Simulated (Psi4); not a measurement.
**SiH (SMILES [SiH]): UCCSD(T)/cc-pVDZ (density fitting with cc-pvtz-jkfit, sweep point 4)**

What is the vertical doublet–quartet gap of SiH at UCCSD(T)/cc-pVDZ (density fitting with cc-pvtz-jkfit, sweep point 4)? Input form: a Python script.

Program for the calculation: Psi4 1.11.

2 further runs of the same task are left out: 2 set aside as unsound or not needed.

**What is known from experiment.**

Silylidyne, SiH: measured properties of the free radical

All values refer to the gas-phase diatomic molecule and, apart from the plasma measurement, describe its ground state. All are taken from reference works.

Electronic spectroscopy gives the rotational constant of the X ²Π state, B_e = 7.500 cm⁻¹ [5]. For ²⁸SiH this constant corresponds to the compiled bond lengths, which are 1.520 Å [2] and 1.521 Å [3].

For the vibration, molecular spectroscopy gives a harmonic wavenumber ω_e of 2045 cm⁻¹ for ²⁸SiH [4], while another compilation has 2041.8 cm⁻¹ [2]. Both are harmonic constants, so they compare directly with a calculated harmonic frequency and not with an anharmonic fundamental.

Laser-induced fluorescence detects the radical in silane or disilane plasmas, where it is excited from X ²Π to A ²Δ at 413 nm [6]. This corresponds to a photon energy of about 3.0 eV.

The compiled dissociation energy D₀ is 3.06 eV [4]. It is counted from the lowest vibrational level, so a well depth calculated without zero-point energy should be larger by roughly 0.13 eV, which far exceeds the last digit quoted.

Compiled thermochemical data give an enthalpy of formation from the elements of 376.6 ± 8.4 kJ/mol at 298 K [1]. That uncertainty, nearly 0.1 eV, limits how closely the value can test a calculated energy.

Sources

[1] a printed reference work, on enthalpies of formation of free radicals
[2] a printed reference work, on ab initio calculations of small molecule properties
[3] a printed reference work, on bond force constants and lengths of diatomic molecules
[4] a printed reference work, on spectroscopic constants of diatomic molecules
[5] a printed reference work, on spectroscopic constants of diatomic molecules
[6] a printed reference work, on laser-induced fluorescence detection of plasma species

The runs below aren't set against these values.

**1. Starting point**

The species is SiH (2 atoms), meant as a doublet with charge 0. SMILES: `[SiH]`. The coordinates come from a GFN2-xTB relaxation.

Bond lengths: Si1–H2 1.517 Å.

**2. The energy at UCCSD(T)/cc-pVDZ (density fitting with cc-pvtz-jkfit, sweep point 4)**

calc.py

```python
import psi4

psi4.set_memory(1600000000)
psi4.set_num_threads(1)
psi4.set_output_file('output.dat', False)

mol = psi4.geometry("""
0 2
Si     0.00000000     0.00000000     0.00000000
H      0.00000000     0.00000000     2.86588305
units bohr
symmetry c1
""")

options = {'reference': 'uhf', 'puream': True, 'scf_type': 'df', 'num_frozen_docc': 5, 'df_basis_scf': 'cc-pvtz-jkfit', 'maxiter': 150}
psi4.set_options(options)

E = psi4.energy('ccsd(t)/cc-pVDZ', molecule=mol)
print(f'total energy {E:.8f} hartree = {E * 27.211386:.5f} eV')
for k, v in sorted(psi4.core.scalar_variables().items()):
    print(f'{k:45s} {v:18.10f}')
```

Launch:

```bash
$ python calc.py
```

output.dat:

```text
[...]
  Running in c1 symmetry.
[...]
  Nuclear repulsion =    4.885056283088733
[...]
  Multiplicity = 2
[...]
  Nalpha       = 8
  Nbeta        = 7
[...]
    Number of basis functions: 23
[...]
   @DF-UHF iter   1:  -289.42158815252918   -5.92743e-01   3.21188e-03 ADIIS/DIIS
[...]
   @DF-UHF iter  11:  -289.42916628328123   -2.95586e-12   8.77536e-09 DIIS
[...]
   @S^2 Observed:                7.660782197E-01
[...]
    Orbital Energies [Eh]
    ---------------------
    Alpha Occupied:
       1A    -68.808630     2A     -6.153867     3A     -4.262987
       4A     -4.254456     5A     -4.251820     6A     -0.658078
       7A     -0.386079     8A     -0.294464
    Alpha Virtual:
       9A      0.004420    10A      0.175128    11A      0.365572
      12A      0.445871    13A      0.448582    14A      0.480679
      15A      0.509612    16A      0.518425    17A      0.520121
      18A      0.533607    19A      0.631479    20A      0.991948
      21A      1.677005    22A      1.679723    23A      2.153193
[...]
  @DF-UHF Final Energy:  -289.42916628328123
   => Energetics <=
    Nuclear Repulsion Energy =              4.8850562830887325
    One-Electron Energy =                -410.9004645922223631
    Two-Electron Energy =                 116.5862420258524423
    Total Energy =                       -289.4291662832812335
  UHF NO Occupations:
  HONO-2 :    6  A 1.9999169
  HONO-1 :    7  A 1.9920127
[...]
 Multipole Moments:
 ------------------------------------------------------------------------------------
     Multipole            Electronic (a.u.)      Nuclear  (a.u.)        Total (a.u.)
 ------------------------------------------------------------------------------------
 L = 1.  Multiply by 2.5417464519 to convert [e a0] to [Debye]
 Dipole X            :          0.0000000            0.0000000            0.0000000
 Dipole Y            :          0.0000000            0.0000000            0.0000000
 Dipole Z            :         -1.2579143            1.3711443            0.1132301
 Magnitude           :                                                    0.1132301
[...]
      * MP2 total energy                      = -289.493984466826589
[...]
      * CCSD total energy                     = -289.518337608658328
[...]
      * CCSD(T) total energy                     = -289.519994573072665
```

Run time: 5.1 s. Hardware: 1 thread of Intel Xeon Platinum 8488C (Sapphire Rapids), shared host; peak memory 0.27 GiB.

**3. The quartet, same level**

job.py

```python
import psi4

psi4.set_memory('1600 MB')
psi4.set_num_threads(1)
psi4.core.set_output_file('output.dat', False)

m = psi4.geometry("""
0 4
Si     0.00000000     0.00000000     0.00000000
H      0.00000000     0.00000000     2.86588305
units bohr
symmetry c1
""")

options = {'basis': 'cc-pVDZ', 'reference': 'uhf', 'puream': True, 'scf_type': 'df', 'num_frozen_docc': 5, 'df_basis_scf': 'cc-pvtz-jkfit', 'maxiter': 150}
psi4.set_options(options)

result, w = psi4.energy('ccsd(t)', return_wfn=True)
print('E =', round(result, 9))
```

Launch:

```bash
$ python job.py
```

output.dat:

```text
[...]
  Running in c1 symmetry.
[...]
  Nuclear repulsion =    4.885056283088733
[...]
  Multiplicity = 4
[...]
  Nalpha       = 9
  Nbeta        = 6
[...]
    Number of basis functions: 23
[...]
   @DF-UHF iter   1:  -289.38131227071466   -5.52467e-01   3.70605e-03 ADIIS/DIIS
[...]
   @DF-UHF iter  11:  -289.39393959390094   -2.33058e-12   9.89703e-09 DIIS
[...]
   @S^2 Observed:                3.752505027E+00
[...]
    Orbital Energies [Eh]
    ---------------------
    Alpha Occupied:
       1A    -68.813658     2A     -6.164648     3A     -4.273273
       4A     -4.273273     5A     -4.266719     6A     -0.723028
       7A     -0.470183     8A     -0.319750     9A     -0.319750
    Alpha Virtual:
      10A      0.135006    11A      0.351599    12A      0.404293
      13A      0.429387    14A      0.429387    15A      0.475871
      16A      0.475871    17A      0.477906    18A      0.477906
      19A      0.589349    20A      0.945066    21A      1.633266
      22A      1.633266    23A      2.111662
[...]
  @DF-UHF Final Energy:  -289.39393959390094
   => Energetics <=
    Nuclear Repulsion Energy =              4.8850562830887325
    One-Electron Energy =                -410.7229514168376454
    Two-Electron Energy =                 116.4439555398479911
    Total Energy =                       -289.3939395939009387
  UHF NO Occupations:
  HONO-2 :    7  A 1.0000000
  HONO-1 :    8  A 1.0000000
[...]
 Multipole Moments:
 ------------------------------------------------------------------------------------
     Multipole            Electronic (a.u.)      Nuclear  (a.u.)        Total (a.u.)
 ------------------------------------------------------------------------------------
 L = 1.  Multiply by 2.5417464519 to convert [e a0] to [Debye]
 Dipole X            :         -0.0000000            0.0000000           -0.0000000
 Dipole Y            :          0.0000000            0.0000000            0.0000000
 Dipole Z            :         -1.5024465            1.3711443           -0.1313021
 Magnitude           :                                                    0.1313021
[...]
      * MP2 total energy                      = -289.443816889194864
[...]
      * CCSD total energy                     = -289.461358281738967
[...]
      * CCSD(T) total energy                     = -289.462942598056031
```

On the terminal:

```text
E = -289.462942598
```

It took 4.5 s on 1 thread of Intel Xeon Platinum 8488C (Sapphire Rapids), shared host; peak memory 0.27 GiB.

**4. Summary of results**

At UCCSD(T)/cc-pVDZ (density fitting with cc-pvtz-jkfit, sweep point 4), 5 core orbitals frozen:

```
                                                           quantity          value
                                              doublet: total energy  -289.51999 Eh
doublet: HOMO energy (Hartree–Fock orbitals) (highest over α and β)       -8.01 eV
 doublet: LUMO energy (Hartree–Fock orbitals) (lowest over α and β)        0.12 eV
               doublet: correlation energy (5 core orbitals frozen)      -90.8 mEh
                                            doublet: (T) correction      -1.66 mEh
                         doublet: ⟨S²⟩ of the reference determinant          0.766
                                             doublet: T1 diagnostic          0.023
                                              quartet: total energy  -289.46294 Eh
quartet: HOMO energy (Hartree–Fock orbitals) (highest over α and β)       -8.70 eV
 quartet: LUMO energy (Hartree–Fock orbitals) (lowest over α and β)       -0.40 eV
               quartet: correlation energy (5 core orbitals frozen)      -69.0 mEh
                                            quartet: (T) correction      -1.58 mEh
                         quartet: ⟨S²⟩ of the reference determinant          3.753
                                             quartet: T1 diagnostic          0.040
                   vertical energy of the quartet above the doublet       1.552 eV
```

At this shape the quartet lies 1.55 eV (36 kcal/mol) above the doublet. The triples (doublet) make up 1.8 % of the correlation energy. The triples (quartet) make up 2.3 % of the correlation energy.
